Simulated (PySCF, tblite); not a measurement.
# Br₂: fragmentation of the cation, part 3 of 4

tblite 0.8.0 and PySCF 2.14.0. Atoms count from 0.

## 38. Single point (Br₂): TPSS-D3(BJ)/def2-TZVP

Geometry: PBE0-D3(BJ)/def2-SVP, that of another charge or spin state.

What the job is given:

```
{"job": {"kind": "sp", "xc": "TPSS", "basis": "def2-TZVP", "d3": "d3bj", "grid": 3}, "charge": 0, "multiplicity": 1}
Br     0.987731    -0.351628     0.327677
Br    -0.976952     0.356907    -0.384210
```

Output:

```text
coarse grid: 14664 points
cycle   1  E = -5148.1003593210  dE = -1.891e+00  |g| = 5.545e-01  |ddm| = 1.708e+00
cycle   2  E = -5148.1045000872  dE = -4.141e-03  |g| = 4.575e-01  |ddm| = 3.681e-01
cycle   3  E = -5148.1176546689  dE = -1.315e-02  |g| = 3.980e-02  |ddm| = 2.194e-01
cycle   4  E = -5148.1180063146  dE = -3.516e-04  |g| = 1.138e-02  |ddm| = 4.602e-02
cycle   5  E = -5148.1180392519  dE = -3.294e-05  |g| = 1.071e-03  |ddm| = 9.038e-03
cycle   6  E = -5148.1180395146  dE = -2.627e-07  |g| = 1.455e-04  |ddm| = 1.513e-03
final grid: 40848 points
cycle   7  E = -5148.1178868583  dE = -6.060e-08  |g| = 1.684e-04  |ddm| = 1.027e-03
cycle   8  E = -5148.1178868594  dE = -1.084e-09  |g| = 1.803e-04  |ddm| = 3.096e-04
cycle   9  E = -5148.1178868627  dE = -3.249e-09  |g| = 1.236e-05  |ddm| = 1.227e-04
converged SCF energy = -5148.1178868627
```

Wall time 3.9 s (1 thread of Arm Neoverse V1, shared host).

## 39. Single point (Br₂+ (doublet), Br[Br+]): TPSS-D3(BJ)/def2-TZVP

Geometry: PBE0-D3(BJ)/def2-SVP.

What the job is given:

```
{"job": {"kind": "sp", "xc": "TPSS", "basis": "def2-TZVP", "d3": "d3bj", "grid": 3}, "charge": 1, "multiplicity": 2}
Br     0.987731    -0.351628     0.327677
Br    -0.976952     0.356907    -0.384210
```

Output:

```text
final grid: 40848 points
cycle   1  E = -5147.7291029673  dE = -1.277e-02  |g| = 1.897e-01  |ddm| = 5.217e-01
cycle   2  E = -5147.7272410618  dE =  1.862e-03  |g| = 2.157e-01  |ddm| = 3.253e-01
cycle   3  E = -5147.7408907249  dE = -1.365e-02  |g| = 1.375e-02  |ddm| = 1.440e-01
cycle   4  E = -5147.7409612311  dE = -7.051e-05  |g| = 5.342e-03  |ddm| = 1.660e-02
cycle   5  E = -5147.7409755178  dE = -1.429e-05  |g| = 2.124e-04  |ddm| = 4.540e-03
cycle   6  E = -5147.7409755488  dE = -3.104e-08  |g| = 2.076e-05  |ddm| = 3.493e-04
cycle   7  E = -5147.7409755491  dE = -2.838e-10  |g| = 2.759e-06  |ddm| = 2.610e-05
converged SCF energy = -5147.7409755491
```

Run time: 4.8 s. Hardware: 1 thread of Arm Neoverse V1, shared host.

## 40. Fragmentation of the cation: TPSS-D3(BJ)/def2-TZVP

This step combines the energies above: geometries from PBE0-D3(BJ)/def2-SVP, zero-point and thermal terms from GFN2-xTB.

What the job is given:

```
{"job": {"kind": "ms", "cap": 8, "geom": {"xc": "PBE0", "basis": "def2-SVP", "d3": "d3bj", "grid": 1}, "level": {"xc": "TPSS", "basis": "def2-TZVP", "d3": "d3bj", "grid": 3}}, "charge": 0, "multiplicity": 1}
Br     1.149970    -0.042681     0.037224
Br    -1.144722     0.045422    -0.065464
```

Output:

```text
fragmentation thresholds of the radical cation, TPSS-D3(BJ)/def2-TZVP // PBE0-D3(BJ)/def2-SVP
```

It took 17 s on 1 thread of Arm Neoverse V1, shared host.

Key values:

```csv
quantity,value
vertical ionisation,10.39 eV
adiabatic ionisation,10.34 eV
```

No fragmentation channel was computed in this job.

## 41. Single point (Br₂): PBE0-D3(BJ)/def2-QZVPPD

Geometry: PBE0-D3(BJ)/def2-SVP.

What the job is given:

```
{"job": {"kind": "sp", "xc": "PBE0", "basis": "def2-QZVPPD", "d3": "d3bj", "grid": 2}, "charge": 0, "multiplicity": 1}
Br     1.149970    -0.042681     0.037224
Br    -1.144722     0.045422    -0.065464
```

Output:

```text
coarse grid: 14664 points
cycle   1  E = -5147.7730258063  dE = -6.965e+00  |g| = 1.662e+00  |ddm| = 1.851e+00
cycle   2  E = -5147.7818369282  dE = -8.811e-03  |g| = 8.819e-01  |ddm| = 4.132e-01
cycle   3  E = -5147.8107376119  dE = -2.890e-02  |g| = 2.660e-01  |ddm| = 2.896e-01
cycle   4  E = -5147.8144958776  dE = -3.758e-03  |g| = 3.364e-02  |ddm| = 9.111e-02
cycle   5  E = -5147.8146578847  dE = -1.620e-04  |g| = 3.286e-03  |ddm| = 1.631e-02
cycle   6  E = -5147.8146587818  dE = -8.971e-07  |g| = 3.721e-04  |ddm| = 1.948e-03
final grid: 26152 points
cycle   7  E = -5147.8146202797  dE = -2.761e-08  |g| = 4.650e-04  |ddm| = 8.365e-04
cycle   8  E = -5147.8146202745  dE =  5.166e-09  |g| = 5.495e-04  |ddm| = 4.654e-04
cycle   9  E = -5147.8146203046  dE = -3.001e-08  |g| = 2.684e-05  |ddm| = 2.180e-04
cycle  10  E = -5147.8146203046  dE = -4.638e-11  |g| = 7.131e-06  |ddm| = 1.699e-05
converged SCF energy = -5147.8146203046
```

It took 3.9 s on 1 thread of Arm Neoverse V1, shared host; peak memory 0.52 GiB.

## 42. Single point (Br2+ (doublet)): PBE0-D3(BJ)/def2-QZVPPD

Geometry: PBE0-D3(BJ)/def2-SVP, that of another charge or spin state.

What the job is given:

```
{"job": {"kind": "sp", "xc": "PBE0", "basis": "def2-QZVPPD", "d3": "d3bj", "grid": 2}, "charge": 1, "multiplicity": 2}
Br     1.149970    -0.042681     0.037224
Br    -1.144722     0.045422    -0.065464
```

Output:

```text
final grid: 26152 points
cycle   1  E = -5147.4176783694  dE = -1.739e-02  |g| = 1.831e-01  |ddm| = 3.643e-01
cycle   2  E = -5147.4185815426  dE = -9.032e-04  |g| = 2.043e-01  |ddm| = 1.914e-01
cycle   3  E = -5147.4254449128  dE = -6.863e-03  |g| = 1.190e-02  |ddm| = 7.323e-02
cycle   4  E = -5147.4254790365  dE = -3.412e-05  |g| = 3.979e-03  |ddm| = 9.387e-03
cycle   5  E = -5147.4254826543  dE = -3.618e-06  |g| = 6.033e-04  |ddm| = 1.855e-03
cycle   6  E = -5147.4254829132  dE = -2.588e-07  |g| = 5.444e-05  |ddm| = 7.070e-04
cycle   7  E = -5147.4254829157  dE = -2.495e-09  |g| = 1.813e-05  |ddm| = 6.669e-05
converged SCF energy = -5147.4254829157
```

It took 4.9 s on 1 thread of Arm Neoverse V1, shared host; peak memory 0.53 GiB.

## 43. Single point (Br₂): PBE0-D3(BJ)/def2-QZVPPD

Geometry: PBE0-D3(BJ)/def2-SVP, that of another charge or spin state.

What the job is given:

```
{"job": {"kind": "sp", "xc": "PBE0", "basis": "def2-QZVPPD", "d3": "d3bj", "grid": 2}, "charge": 0, "multiplicity": 1}
Br     0.987731    -0.351628     0.327677
Br    -0.976952     0.356907    -0.384210
```

Output:

```text
coarse grid: 14664 points
cycle   1  E = -5147.7716558123  dE = -6.880e+00  |g| = 1.660e+00  |ddm| = 1.872e+00
cycle   2  E = -5147.7797991989  dE = -8.143e-03  |g| = 8.816e-01  |ddm| = 4.124e-01
cycle   3  E = -5147.8089222367  dE = -2.912e-02  |g| = 2.691e-01  |ddm| = 2.934e-01
cycle   4  E = -5147.8129055101  dE = -3.983e-03  |g| = 3.578e-02  |ddm| = 9.507e-02
cycle   5  E = -5147.8130881451  dE = -1.826e-04  |g| = 3.277e-03  |ddm| = 1.739e-02
cycle   6  E = -5147.8130890133  dE = -8.682e-07  |g| = 3.877e-04  |ddm| = 2.040e-03
final grid: 26152 points
cycle   7  E = -5147.8130183686  dE = -1.882e-07  |g| = 4.671e-04  |ddm| = 1.503e-03
cycle   8  E = -5147.8130183632  dE =  5.388e-09  |g| = 5.637e-04  |ddm| = 5.046e-04
cycle   9  E = -5147.8130183965  dE = -3.335e-08  |g| = 2.828e-05  |ddm| = 2.298e-04
cycle  10  E = -5147.8130183966  dE = -1.019e-10  |g| = 9.674e-06  |ddm| = 2.275e-05
converged SCF energy = -5147.8130183966
```

It took 3.9 s on 1 thread of Arm Neoverse V1, shared host; peak memory 0.52 GiB.

## 44. Single point (Br2+ (doublet), Br[Br+]): PBE0-D3(BJ)/def2-QZVPPD

Geometry: PBE0-D3(BJ)/def2-SVP.

What the job is given:

```
{"job": {"kind": "sp", "xc": "PBE0", "basis": "def2-QZVPPD", "d3": "d3bj", "grid": 2}, "charge": 1, "multiplicity": 2}
Br     0.987731    -0.351628     0.327677
Br    -0.976952     0.356907    -0.384210
```

Output:

```text
final grid: 26152 points
cycle   1  E = -5147.4213039014  dE = -1.743e-02  |g| = 1.855e-01  |ddm| = 3.692e-01
cycle   2  E = -5147.4221476113  dE = -8.437e-04  |g| = 2.080e-01  |ddm| = 1.955e-01
cycle   3  E = -5147.4293409777  dE = -7.193e-03  |g| = 1.187e-02  |ddm| = 7.495e-02
cycle   4  E = -5147.4293760662  dE = -3.509e-05  |g| = 3.701e-03  |ddm| = 9.461e-03
cycle   5  E = -5147.4293791187  dE = -3.052e-06  |g| = 6.507e-04  |ddm| = 1.757e-03
cycle   6  E = -5147.4293793969  dE = -2.782e-07  |g| = 6.056e-05  |ddm| = 7.177e-04
cycle   7  E = -5147.4293793998  dE = -2.861e-09  |g| = 1.893e-05  |ddm| = 7.075e-05
converged SCF energy = -5147.4293793998
```

It took 4.9 s on 1 thread of Arm Neoverse V1, shared host; peak memory 0.54 GiB.

## 45. Fragmentation of the cation: PBE0-D3(BJ)/def2-QZVPPD

This step combines the energies above: geometries from PBE0-D3(BJ)/def2-SVP, zero-point and thermal terms from GFN2-xTB.

What the job is given:

```
{"job": {"kind": "ms", "cap": 8, "geom": {"xc": "PBE0", "basis": "def2-SVP", "d3": "d3bj", "grid": 1}, "level": {"xc": "PBE0", "basis": "def2-QZVPPD", "d3": "d3bj"}}, "charge": 0, "multiplicity": 1}
Br     1.149970    -0.042681     0.037224
Br    -1.144722     0.045422    -0.065464
```

Output:

```text
fragmentation thresholds of the radical cation, PBE0-D3(BJ)/def2-QZVPPD // PBE0-D3(BJ)/def2-SVP
```

Wall time 18 s (1 thread of Arm Neoverse V1, shared host); peak memory 0.54 GiB.

From this job:

```csv
quantity,value
vertical ionisation,10.59 eV
adiabatic ionisation,10.48 eV
```

No fragmentation channel was computed in this job.

## 46. Single point (Br2): PBE0-D3(BJ)/aug-cc-pVDZ

Geometry: PBE0-D3(BJ)/def2-SVP.

What the job is given:

```
{"job": {"kind": "sp", "xc": "PBE0", "basis": "aug-cc-pVDZ", "d3": "d3bj", "grid": 2}, "charge": 0, "multiplicity": 1}
Br     1.149970    -0.042681     0.037224
Br    -1.144722     0.045422    -0.065464
```

Output:

```text
coarse grid: 14664 points
cycle   1  E = -5147.6499372518  dE = -1.946e+00  |g| = 1.107e-01  |ddm| = 2.132e+00
cycle   2  E = -5147.6516910280  dE = -1.754e-03  |g| = 7.235e-02  |ddm| = 2.953e-01
cycle   3  E = -5147.6531155976  dE = -1.425e-03  |g| = 1.437e-02  |ddm| = 1.539e-01
cycle   4  E = -5147.6531815386  dE = -6.594e-05  |g| = 1.862e-03  |ddm| = 1.890e-02
cycle   5  E = -5147.6531823547  dE = -8.162e-07  |g| = 1.253e-04  |ddm| = 4.314e-03
final grid: 26152 points
cycle   6  E = -5147.6531610367  dE = -4.927e-09  |g| = 6.631e-05  |ddm| = 6.561e-04
converged SCF energy = -5147.6531610367
```

It took 0.72 s on 1 thread of Arm Neoverse V1, shared host.

## 47. Single point (Br₂+ (doublet)): PBE0-D3(BJ)/aug-cc-pVDZ

Geometry: PBE0-D3(BJ)/def2-SVP, that of another charge or spin state.

What the job is given:

```
{"job": {"kind": "sp", "xc": "PBE0", "basis": "aug-cc-pVDZ", "d3": "d3bj", "grid": 2}, "charge": 1, "multiplicity": 2}
Br     1.149970    -0.042681     0.037224
Br    -1.144722     0.045422    -0.065464
```

Output:

```text
final grid: 26152 points
cycle   1  E = -5147.2548855223  dE = -1.766e-02  |g| = 1.096e-01  |ddm| = 9.843e-01
cycle   2  E = -5147.2577249028  dE = -2.839e-03  |g| = 7.703e-02  |ddm| = 5.308e-01
cycle   3  E = -5147.2608107408  dE = -3.086e-03  |g| = 8.170e-03  |ddm| = 1.697e-01
cycle   4  E = -5147.2608499956  dE = -3.925e-05  |g| = 5.639e-04  |ddm| = 1.519e-02
cycle   5  E = -5147.2608503282  dE = -3.326e-07  |g| = 1.008e-04  |ddm| = 2.270e-03
cycle   6  E = -5147.2608503405  dE = -1.221e-08  |g| = 7.414e-06  |ddm| = 5.805e-04
cycle   7  E = -5147.2608503406  dE = -9.459e-11  |g| = 6.976e-07  |ddm| = 4.513e-05
converged SCF energy = -5147.2608503406
```

Run time: 1.3 s. Hardware: 1 thread of Arm Neoverse V1, shared host.

## 48. Single point (Br2): PBE0-D3(BJ)/aug-cc-pVDZ

Geometry: PBE0-D3(BJ)/def2-SVP, that of another charge or spin state.

What the job is given:

```
{"job": {"kind": "sp", "xc": "PBE0", "basis": "aug-cc-pVDZ", "d3": "d3bj", "grid": 2}, "charge": 0, "multiplicity": 1}
Br     0.987731    -0.351628     0.327677
Br    -0.976952     0.356907    -0.384210
```

Output:

```text
coarse grid: 14664 points
cycle   1  E = -5147.6466739515  dE = -1.858e+00  |g| = 1.163e-01  |ddm| = 2.181e+00
cycle   2  E = -5147.6484524153  dE = -1.778e-03  |g| = 8.032e-02  |ddm| = 3.059e-01
cycle   3  E = -5147.6502475438  dE = -1.795e-03  |g| = 1.358e-02  |ddm| = 1.623e-01
cycle   4  E = -5147.6503064315  dE = -5.889e-05  |g| = 1.378e-03  |ddm| = 1.835e-02
cycle   5  E = -5147.6503068689  dE = -4.374e-07  |g| = 1.475e-04  |ddm| = 3.257e-03
final grid: 26152 points
cycle   6  E = -5147.6502463641  dE = -9.349e-09  |g| = 7.654e-05  |ddm| = 7.077e-04
converged SCF energy = -5147.6502463641
```

It took 0.71 s on 1 thread of Arm Neoverse V1, shared host.

## 49. Single point (Br2+ (doublet), Br[Br+]): PBE0-D3(BJ)/aug-cc-pVDZ

Geometry: PBE0-D3(BJ)/def2-SVP.

What the job is given:

```
{"job": {"kind": "sp", "xc": "PBE0", "basis": "aug-cc-pVDZ", "d3": "d3bj", "grid": 2}, "charge": 1, "multiplicity": 2}
Br     0.987731    -0.351628     0.327677
Br    -0.976952     0.356907    -0.384210
```

Output:

```text
final grid: 26152 points
cycle   1  E = -5147.2571424647  dE = -1.773e-02  |g| = 1.119e-01  |ddm| = 9.923e-01
cycle   2  E = -5147.2600333088  dE = -2.891e-03  |g| = 7.950e-02  |ddm| = 5.413e-01
cycle   3  E = -5147.2633053412  dE = -3.272e-03  |g| = 7.771e-03  |ddm| = 1.752e-01
cycle   4  E = -5147.2633403113  dE = -3.497e-05  |g| = 5.652e-04  |ddm| = 1.462e-02
cycle   5  E = -5147.2633406416  dE = -3.302e-07  |g| = 9.971e-05  |ddm| = 2.253e-03
cycle   6  E = -5147.2633406533  dE = -1.172e-08  |g| = 7.194e-06  |ddm| = 5.737e-04
cycle   7  E = -5147.2633406533  dE = -6.548e-11  |g| = 6.055e-07  |ddm| = 4.487e-05
converged SCF energy = -5147.2633406533
```

Run time: 1.3 s. Hardware: 1 thread of Arm Neoverse V1, shared host.

## 50. Fragmentation of the cation: PBE0-D3(BJ)/aug-cc-pVDZ

This step combines the energies above: geometries from PBE0-D3(BJ)/def2-SVP, zero-point and thermal terms from GFN2-xTB.

What the job is given:

```
{"job": {"kind": "ms", "cap": 8, "geom": {"xc": "PBE0", "basis": "def2-SVP", "d3": "d3bj", "grid": 1}, "level": {"xc": "PBE0", "basis": "aug-cc-pVDZ", "d3": "d3bj"}}, "charge": 0, "multiplicity": 1}
Br     1.149970    -0.042681     0.037224
Br    -1.144722     0.045422    -0.065464
```

Output:

```text
fragmentation thresholds of the radical cation, PBE0-D3(BJ)/aug-cc-pVDZ // PBE0-D3(BJ)/def2-SVP
```

It took 4.2 s on 1 thread of Arm Neoverse V1, shared host.

In short:

```csv
quantity,value
vertical ionisation,10.68 eV
adiabatic ionisation,10.61 eV
```

No fragmentation channel was computed in this job.

## 51. Single point (Br2): B3LYP-D3(BJ)/def2-TZVP

Geometry: PBE0-D3(BJ)/def2-SVP.

What the job is given:

```
{"job": {"kind": "sp", "xc": "B3LYP", "basis": "def2-TZVP", "d3": "d3bj", "grid": 2}, "charge": 0, "multiplicity": 1}
Br     1.149970    -0.042681     0.037224
Br    -1.144722     0.045422    -0.065464
```

Output:

```text
coarse grid: 14664 points
cycle   1  E = -5148.3482567344  dE = -1.986e+00  |g| = 4.548e-01  |ddm| = 1.638e+00
cycle   2  E = -5148.3526122624  dE = -4.356e-03  |g| = 3.558e-01  |ddm| = 3.143e-01
cycle   3  E = -5148.3618790210  dE = -9.267e-03  |g| = 2.891e-02  |ddm| = 1.852e-01
cycle   4  E = -5148.3620721271  dE = -1.931e-04  |g| = 8.439e-03  |ddm| = 3.258e-02
cycle   5  E = -5148.3620903427  dE = -1.822e-05  |g| = 7.627e-04  |ddm| = 6.387e-03
cycle   6  E = -5148.3620904510  dE = -1.083e-07  |g| = 1.181e-04  |ddm| = 1.057e-03
final grid: 26152 points
cycle   7  E = -5148.3621035114  dE = -4.552e-09  |g| = 1.068e-04  |ddm| = 2.687e-04
cycle   8  E = -5148.3621035119  dE = -4.920e-10  |g| = 9.898e-05  |ddm| = 1.559e-04
converged SCF energy = -5148.3621035119
```

It took 1.1 s on 1 thread of Arm Neoverse V1, shared host.

## 52. Single point (Br₂+ (doublet)): B3LYP-D3(BJ)/def2-TZVP

Geometry: PBE0-D3(BJ)/def2-SVP, that of another charge or spin state.

What the job is given:

```
{"job": {"kind": "sp", "xc": "B3LYP", "basis": "def2-TZVP", "d3": "d3bj", "grid": 2}, "charge": 1, "multiplicity": 2}
Br     1.149970    -0.042681     0.037224
Br    -1.144722     0.045422    -0.065464
```

Output:

```text
final grid: 26152 points
cycle   1  E = -5147.9651506825  dE = -1.501e-02  |g| = 1.678e-01  |ddm| = 4.846e-01
cycle   2  E = -5147.9665814034  dE = -1.431e-03  |g| = 1.673e-01  |ddm| = 2.697e-01
cycle   3  E = -5147.9741639257  dE = -7.583e-03  |g| = 8.188e-03  |ddm| = 1.072e-01
cycle   4  E = -5147.9741886620  dE = -2.474e-05  |g| = 3.340e-03  |ddm| = 1.105e-02
cycle   5  E = -5147.9741940255  dE = -5.364e-06  |g| = 2.832e-04  |ddm| = 2.606e-03
cycle   6  E = -5147.9741940916  dE = -6.613e-08  |g| = 1.717e-05  |ddm| = 4.508e-04
cycle   7  E = -5147.9741940918  dE = -2.310e-10  |g| = 2.011e-06  |ddm| = 2.805e-05
converged SCF energy = -5147.9741940918
```

Run time: 1.7 s. Hardware: 1 thread of Arm Neoverse V1, shared host.

## 53. Single point (Br₂): B3LYP-D3(BJ)/def2-TZVP

Geometry: PBE0-D3(BJ)/def2-SVP, that of another charge or spin state.

What the job is given:

```
{"job": {"kind": "sp", "xc": "B3LYP", "basis": "def2-TZVP", "d3": "d3bj", "grid": 2}, "charge": 0, "multiplicity": 1}
Br     0.987731    -0.351628     0.327677
Br    -0.976952     0.356907    -0.384210
```

Output:

```text
coarse grid: 14664 points
cycle   1  E = -5148.3446953560  dE = -1.902e+00  |g| = 4.520e-01  |ddm| = 1.674e+00
cycle   2  E = -5148.3486096879  dE = -3.914e-03  |g| = 3.557e-01  |ddm| = 3.121e-01
cycle   3  E = -5148.3581931123  dE = -9.583e-03  |g| = 3.069e-02  |ddm| = 1.888e-01
cycle   4  E = -5148.3584175755  dE = -2.245e-04  |g| = 7.976e-03  |ddm| = 3.443e-02
cycle   5  E = -5148.3584333067  dE = -1.573e-05  |g| = 7.677e-04  |ddm| = 6.003e-03
cycle   6  E = -5148.3584334123  dE = -1.057e-07  |g| = 1.172e-04  |ddm| = 1.088e-03
final grid: 26152 points
cycle   7  E = -5148.3584516549  dE = -2.357e-08  |g| = 1.194e-04  |ddm| = 5.356e-04
cycle   8  E = -5148.3584516557  dE = -7.967e-10  |g| = 1.135e-04  |ddm| = 1.999e-04
cycle   9  E = -5148.3584516569  dE = -1.215e-09  |g| = 6.533e-06  |ddm| = 7.379e-05
converged SCF energy = -5148.3584516569
```

It took 1.2 s on 1 thread of Arm Neoverse V1, shared host.

## 54. Single point (Br₂+ (doublet), Br[Br+]): B3LYP-D3(BJ)/def2-TZVP

Geometry: PBE0-D3(BJ)/def2-SVP.

What the job is given:

```
{"job": {"kind": "sp", "xc": "B3LYP", "basis": "def2-TZVP", "d3": "d3bj", "grid": 2}, "charge": 1, "multiplicity": 2}
Br     0.987731    -0.351628     0.327677
Br    -0.976952     0.356907    -0.384210
```

Output:

```text
final grid: 26152 points
cycle   1  E = -5147.9665734081  dE = -1.496e-02  |g| = 1.703e-01  |ddm| = 4.912e-01
cycle   2  E = -5147.9679004428  dE = -1.327e-03  |g| = 1.709e-01  |ddm| = 2.742e-01
cycle   3  E = -5147.9758958984  dE = -7.995e-03  |g| = 7.849e-03  |ddm| = 1.099e-01
cycle   4  E = -5147.9759185804  dE = -2.268e-05  |g| = 3.155e-03  |ddm| = 1.085e-02
cycle   5  E = -5147.9759232451  dE = -4.665e-06  |g| = 2.951e-04  |ddm| = 2.470e-03
cycle   6  E = -5147.9759233150  dE = -6.990e-08  |g| = 1.794e-05  |ddm| = 4.549e-04
cycle   7  E = -5147.9759233152  dE = -2.537e-10  |g| = 2.026e-06  |ddm| = 2.894e-05
converged SCF energy = -5147.9759233152
```

Run time: 1.7 s. Hardware: 1 thread of Arm Neoverse V1, shared host.

## 55. Fragmentation of the cation: B3LYP-D3(BJ)/def2-TZVP

This step combines the energies above: geometries from PBE0-D3(BJ)/def2-SVP, zero-point and thermal terms from GFN2-xTB.

What the job is given:

```
{"job": {"kind": "ms", "cap": 8, "geom": {"xc": "PBE0", "basis": "def2-SVP", "d3": "d3bj", "grid": 1}, "level": {"xc": "B3LYP", "basis": "def2-TZVP", "d3": "d3bj"}}, "charge": 0, "multiplicity": 1}
Br     1.149970    -0.042681     0.037224
Br    -1.144722     0.045422    -0.065464
```

Output:

```text
fragmentation thresholds of the radical cation, B3LYP-D3(BJ)/def2-TZVP // PBE0-D3(BJ)/def2-SVP
```

Run time: 5.9 s. Hardware: 1 thread of Arm Neoverse V1, shared host.

Key values:

```csv
quantity,value
vertical ionisation,10.56 eV
adiabatic ionisation,10.51 eV
```

No fragmentation channel was computed in this job.

## 56. Single point (Br2): LDA/def2-TZVP

Geometry: PBE0-D3(BJ)/def2-SVP.

What the job is given:

```
{"job": {"kind": "sp", "xc": "LDA", "basis": "def2-TZVP", "grid": 2}, "charge": 0, "multiplicity": 1}
Br     1.149970    -0.042681     0.037224
Br    -1.144722     0.045422    -0.065464
```

Output:

```text
coarse grid: 14664 points
cycle   1  E = -5141.1928801598  dE = -1.982e+00  |g| = 6.201e-01  |ddm| = 1.711e+00
cycle   2  E = -5141.1983519167  dE = -5.472e-03  |g| = 5.157e-01  |ddm| = 4.048e-01
cycle   3  E = -5141.2140426501  dE = -1.569e-02  |g| = 4.432e-02  |ddm| = 2.437e-01
cycle   4  E = -5141.2144498790  dE = -4.072e-04  |g| = 1.305e-02  |ddm| = 5.605e-02
cycle   5  E = -5141.2144947776  dE = -4.490e-05  |g| = 1.529e-03  |ddm| = 1.048e-02
cycle   6  E = -5141.2144953920  dE = -6.144e-07  |g| = 1.912e-04  |ddm| = 2.111e-03
final grid: 26152 points
cycle   7  E = -5141.2144818227  dE = -8.344e-09  |g| = 1.882e-04  |ddm| = 4.158e-04
cycle   8  E = -5141.2144818232  dE = -4.447e-10  |g| = 1.993e-04  |ddm| = 3.011e-04
cycle   9  E = -5141.2144818273  dE = -4.166e-09  |g| = 8.608e-06  |ddm| = 1.300e-04
converged SCF energy = -5141.2144818273
```

Run time: 2.8 s. Hardware: 1 thread of Arm Neoverse V1, shared host.

(Continued in part 4 of 4.)
